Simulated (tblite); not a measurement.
**SiHCl3 (SMILES Cl[SiH](Cl)Cl): IPEA1-xTB (ALPB methanol)**

What is the energy change on altering one bond length of SiHCl3 at IPEA1-xTB (ALPB methanol)? The job is set up through an ASE script.

The results are computed with tblite 0.8.0.

2 further runs of the same task are left out: 2 set aside as unsound or not needed.

**What is known from experiment.**

Q: What are the ionisation energies?
A: Photoelectron spectroscopy gives compiled vertical values of 11.94 eV for the a₂ chlorine lone pair and 14.75 eV for the e Si–Cl σ orbital [1].

Q: What is known of the structure and charge distribution?
A: Reference works give an Si–Cl bond length of 2.02 Å, an old value [5], and a total dipole moment of 0.86 D [2].

Q: Where do the Si–H vibrations lie?
A: Older compiled values put the stretch at 2256 cm⁻¹ and the doubly degenerate bend at 802 cm⁻¹ [6]. Later gas-phase values for the bend are about 10 cm⁻¹ higher. The stretch is tabulated as ω_e but is an observed fundamental; anharmonicity places the harmonic wavenumber roughly 70–80 cm⁻¹ above it.

Q: How strong is the Si–H bond?
A: An older compiled dissociation energy is 91.3 kcal/mol at 298 K [4]; later determinations are higher. Zero-point energy, partly offset by the thermal terms, makes the purely electronic dissociation energy larger than the 298 K value by roughly 4 kcal/mol.

Q: How readily do radicals abstract the hydrogen?
A: Arrhenius fits to gas kinetics give compiled activation energies of 4.3 kcal/mol for CH₃, forming CH₄ and SiCl₃, and 6.0 kcal/mol for CF₃, forming CHF₃ and SiCl₃ [3]. These are temperature coefficients of the rate, not classical barrier heights.

Sources

[1] a printed reference work, on photoelectron ionization energies of small inorganic molecules
[2] a printed reference work, on dielectric and dipole properties of inorganic substances
[3] a printed reference work, on gas-phase hydrogen abstraction by radicals from silanes
[4] a printed reference work, on bond dissociation energies of polyatomic molecules
[5] a printed reference work, on covalent bond distances in inorganic molecules
[6] a printed reference work, on molecular constants of gaseous chlorine compounds

The runs below aren't set against these values.

**1. Starting point**

SiHCl3: 5 atoms, total charge 0, spin state singlet. As SMILES, `Cl[SiH](Cl)Cl`. The coordinates come from a GFN2-xTB relaxation.

Bond lengths: Cl1–Si2 2.010 Å, Si2–Cl3 2.011 Å, Si2–Cl4 2.010 Å, Si2–H5 1.451 Å. Angles: Cl1–Si2–Cl3 109.6°, Cl1–Si2–Cl4 109.6°, Cl3–Si2–Cl4 109.6°, Cl1–Si2–H5 109.3°, Cl3–Si2–H5 109.4°, Cl4–Si2–H5 109.3°.

**2. The energy at IPEA1-xTB (ALPB methanol)**

The input, xtb_job.py:

```python
"""IPEA1-xTB single point with ASE"""
import json
import numpy as np
from ase import Atoms
from ase.units import Bohr
from tblite.ase import TBLite
from ase.units import Hartree
from ase.units import Debye

system = Atoms(["Cl", "Si", "Cl", "Cl", "H"], positions=Bohr * np.array([
    [3.162570, -1.071645, 1.673787],
    [-0.150668, -0.022544, 0.139443],
    [0.029499, 3.622454, -0.917330],
    [-0.894899, -2.193216, -2.888031],
    [-2.146502, -0.335048, 1.992130],
]))
start = system.get_positions()

system.calc = TBLite(method="IPEA1-xTB", charge=0, solvation=("alpb", "methanol"))
print(f"E: {system.get_potential_energy() / Hartree:.6f} Eh")
print(f"Dipole: {np.linalg.norm(system.get_dipole_moment()) / Debye:.4f} D")
print("Charges:", np.round(system.get_charges(), 4))
json.dump(dict(energy=system.get_potential_energy(), forces=system.get_forces().tolist(), dipole=system.get_dipole_moment().tolist(), charges=system.get_charges().tolist(),
               symbols=system.get_chemical_symbols(), start=start.tolist(), final=system.positions.tolist()), open("results.json", "w"))
```

Run with:

```sh
python xtb_job.py
```

Log:

```text
------------------------------------------------------------
  cycle        total energy    energy error   density error
------------------------------------------------------------
      1     -15.83336113023  -1.5883669E+01   4.9171949E-01
      2     -15.84179744046  -8.4363102E-03   2.9297570E-01
      3     -15.83723385211   4.5635884E-03   4.7151495E-02
      4     -15.84244426436  -5.2104122E-03   1.4599785E-02
      5     -15.84068229609   1.7619683E-03   2.8861829E-02
      6     -15.84276757940  -2.0852833E-03   6.1879368E-04
      7     -15.84276824357  -6.6417154E-07   6.7870787E-05
      8     -15.84276824404  -4.7154813E-10   9.9655979E-06
------------------------------------------------------------

 total:                                   0.004 sec
E: -15.842768 Eh
Dipole: 1.7456 D
Charges: [-1.108e-01  3.323e-01 -1.108e-01 -1.108e-01  1.000e-04]
```

Run time: 0.18 s. Hardware: 1 thread of Intel Xeon Platinum 8488C (Sapphire Rapids), shared host.

**3. The distorted shape, same level**

The input, run.py:

```python
import json
import numpy as np
from ase import Atoms
from ase.units import Bohr
from tblite.ase import TBLite
from ase.units import Hartree
from ase.units import Debye

molecule = Atoms(["Cl", "Si", "Cl", "Cl", "H"], positions=Bohr * np.array([
    [3.493274, -1.176358, 1.826934],
    [-0.150668, -0.022544, 0.139443],
    [0.029499, 3.622454, -0.917330],
    [-0.894899, -2.193216, -2.888031],
    [-2.146502, -0.335048, 1.992130],
]))
start = molecule.get_positions()

molecule.calc = TBLite(method="IPEA1-xTB", solvation=("alpb", "methanol"))
print(f"Energy: {molecule.get_potential_energy() / Hartree:.6f} Eh")
print(f"Dipole: {np.linalg.norm(molecule.get_dipole_moment()) / Debye:.4f} D")
print("Charges:", np.round(molecule.get_charges(), 4))
json.dump(dict(energy=molecule.get_potential_energy(), forces=molecule.get_forces().tolist(), dipole=molecule.get_dipole_moment().tolist(), charges=molecule.get_charges().tolist(),
               symbols=molecule.get_chemical_symbols(), start=start.tolist(), final=molecule.positions.tolist()), open("results.json", "w"))
```

Run with:

```sh
python run.py
```

Log:

```text
------------------------------------------------------------
  cycle        total energy    energy error   density error
------------------------------------------------------------
      1     -15.80630698786  -1.5845367E+01   4.8531967E-01
      2     -15.82261546776  -1.6308480E-02   2.8657457E-01
      3     -15.81174868112   1.0866787E-02   7.9820502E-02
      4     -15.82463229387  -1.2883613E-02   1.8675818E-02
      5     -15.82494328015  -3.1098627E-04   9.8804872E-03
      6     -15.82522611925  -2.8283910E-04   1.7097730E-03
      7     -15.82523232528  -6.2060343E-06   4.5848561E-04
      8     -15.82523290800  -5.8272257E-07   2.9673105E-05
      9     -15.82523290925  -1.2425492E-09   2.2827243E-06
------------------------------------------------------------

 total:                                   0.005 sec
Energy: -15.825233 Eh
Dipole: 2.4447 D
Charges: [-0.2227  0.365  -0.0805 -0.0805  0.0188]
```

It took 0.18 s on 1 thread of Intel Xeon Platinum 8488C (Sapphire Rapids), shared host.

**4. Outcome**

Level: IPEA1-xTB (ALPB methanol).

```
                                                           quantity         value
                                          first shape: total energy  -15.84277 Eh
                                         first shape: dipole moment        1.75 D
                              first shape: largest force on an atom    0.988 eV/Å
                                      distorted shape: total energy  -15.82523 Eh
                                     distorted shape: dipole moment        2.44 D
                          distorted shape: largest force on an atom    3.275 eV/Å
energy change with the Cl1–Si2 bond stretched from 2.010 to 2.211 Å      0.477 eV
```

**Reading.** With the Cl1–Si2 bond stretched from 2.010 to 2.211 Å the energy rises by 0.48 eV (46.0 kJ/mol). The first shape isn't relaxed at this level, so the change isn't measured from a minimum. The largest force (first shape) is 0.99 eV/Å: the shape isn't a stationary point for this species at this level. Mulliken charges (distorted shape) run from -0.22 on Cl1 to +0.36 on Si2.
